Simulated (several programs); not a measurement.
**Many methods on one cell: Li3Bi (BiF3 type)**

Measured values to be reproduced:
- volume: 18.98 Å³ an atom (from the lattice constants; cubic a; a printed reference work on alkali pnictide and copper silver chalcogenide semiconductors)

Li3Bi built on the BiF3 prototype, relaxed with r2SCAN in the unnamed code, was computed with several methods. It is cubic, Fm-3m (No. 225); a = 6.701 Å in the conventional setting, 18.81 Å³ an atom. Around Li lie 4 Li at 2.90 Å and 4 Bi at 2.90 Å; around Li lie 8 Li at 2.90 Å and 6 Bi at 3.35 Å; around Bi lie 14 Li at 2.90–3.35 Å. Spin-unpolarised throughout. Whether this structure exists isn't addressed.

```cif
data_structure
_symmetry_space_group_name_H-M 'P 1'
_symmetry_Int_Tables_number 1
_cell_length_a 4.7386
_cell_length_b 4.7386
_cell_length_c 4.7386
_cell_angle_alpha 60.000
_cell_angle_beta 60.000
_cell_angle_gamma 60.000
_cell_volume 75.24
loop_
_atom_site_label
_atom_site_type_symbol
_atom_site_fract_x
_atom_site_fract_y
_atom_site_fract_z
_atom_site_occupancy
Li1 Li 0.25000 0.25000 0.25000 1
Li2 Li 0.75000 0.75000 0.75000 1
Li3 Li 0.50000 0.50000 0.50000 1
Bi1 Bi 0.00000 0.00000 0.00000 1
```

Gaps and times are for a single point on this cell; volume and bulk modulus come from each method's own relaxation or energy curve at fixed shape. Times are rough, from shared hosts (Arm Neoverse V2), and each method has its own mesh and cell size. A dagger marks a closed or tiny gap in a crystal that DFT finds insulating: a failure of the method or a wrong SCF state. GFN1-xTB (tblite), GFN2-xTB (tblite) treat a cluster of cells at its zone centre, which samples few k points: where these miss a band edge, the gap comes out too large for that reason alone. Gaps from k meshes are read at a limited set of points (mesh, symmetry points, PBE's band edges), so each method's own least gap may be somewhat smaller. xTB and the PM methods were fitted mostly to molecules, and can miss a solid's gap by electronvolts. Minimal bases can be far off for gaps. Times of the plane-wave ladder aren't listed, since it ran on unlike processors and cards. GLLB-SC's gap includes the derivative discontinuity. G0W0 is at finite bands, cutoff and mesh. d marks a direct gap, i an indirect one (no mark: not told apart), a dash a value that wasn't computed or didn't pass its checks.

```
                               method              kind       gap (eV)  own volume (Å³/atom)  bulk modulus (GPa)  atoms computed  processor time
                               PBEsol         semilocal              –                 18.40                   –               4               –
 light PBE (260 eV and a coarse mesh)  light plane-wave         0.32 i                     –                   –               4          0.74 s
                                  LDA         semilocal         0.42 i                 17.46                   –               4               –
                                  PBE         semilocal         0.37 i                 19.00                  28               4               –
               PBE/single zeta (GPAW)       small basis  overlap 0.44†                     –                   –               4               –
                               r2SCAN         semilocal         0.76 i                 18.81                  30               4               –
                    GFN1-xTB (tblite)     tight binding          0.00†                     –                   –         cluster               –
                    GFN2-xTB (tblite)     tight binding          0.00†                 20.21                  41         cluster               –
                              PBE+SOC         semilocal   overlap 0.18                     –                   –               4               –
                       GLLB-SC (GPAW)   model potential           1.16                     –                   –               4               –
                       PBE/SZV (CP2K)       small basis  overlap 0.76†                     –                   –               4               –
                              LC-ωPBE            hybrid         4.54 i                     –                   –               4               –
                      PBE/DZVP (CP2K)       small basis         0.37 i                 19.34                  28               4               –
                                 PBE0            hybrid         1.40 i                     –                   –               4               –
                                HSE06            hybrid         0.81 i                 18.56                   –               4               –
                             DDH-PBE0            hybrid         0.66 i                     –                   –               4               –
                              r2SCAN0            hybrid         1.67 i                     –                   –               4               –
   G0W0@LDA (140 eV screening cutoff)         many-body           0.86                     –                   –               4               –
G0W0@r2SCAN (140 eV screening cutoff)         many-body           1.06                     –                   –               4               –
                            HSE06+SOC            hybrid         0.20 i                     –                   –               4               –
   G0W0@PBE (220 eV screening cutoff)         many-body           0.91                     –                   –               4               –
```

Against HSE06 (0.81 eV) and with closed or daggered gaps left aside, the nearest gap at the points sampled is that of r2SCAN (-0.05 eV) and the farthest that of LC-ωPBE (+3.73 eV). HSE06 is only a yardstick of convenience, and nearness to it can be luck.

Volumes against r2SCAN's: PBEsol -2.2 %, LDA -7.2 %, PBE +1.0 %, GFN2-xTB (tblite) +7.4 %, PBE/DZVP (CP2K) +2.8 %, HSE06 -1.3 %.

Runs without a result: PM7 (MOPAC) (single point, out of time).

Comparison with experiment:
- Volume, measured 18.98 Å³ an atom: PBEsol -3.1 %, LDA -8.0 %, PBE +0.1 %, r2SCAN -0.9 %, GFN2-xTB (tblite) +6.4 %, PBE/DZVP (CP2K) +1.9 %, HSE06 -2.3 %.
The calculations are for a static lattice; samples hold vibrations, temperature and, in optical gaps, excitons. A measured value is shown where most reports agree with it, and only for the quantities listed.

Only the rows marked +SOC include spin-orbit coupling.
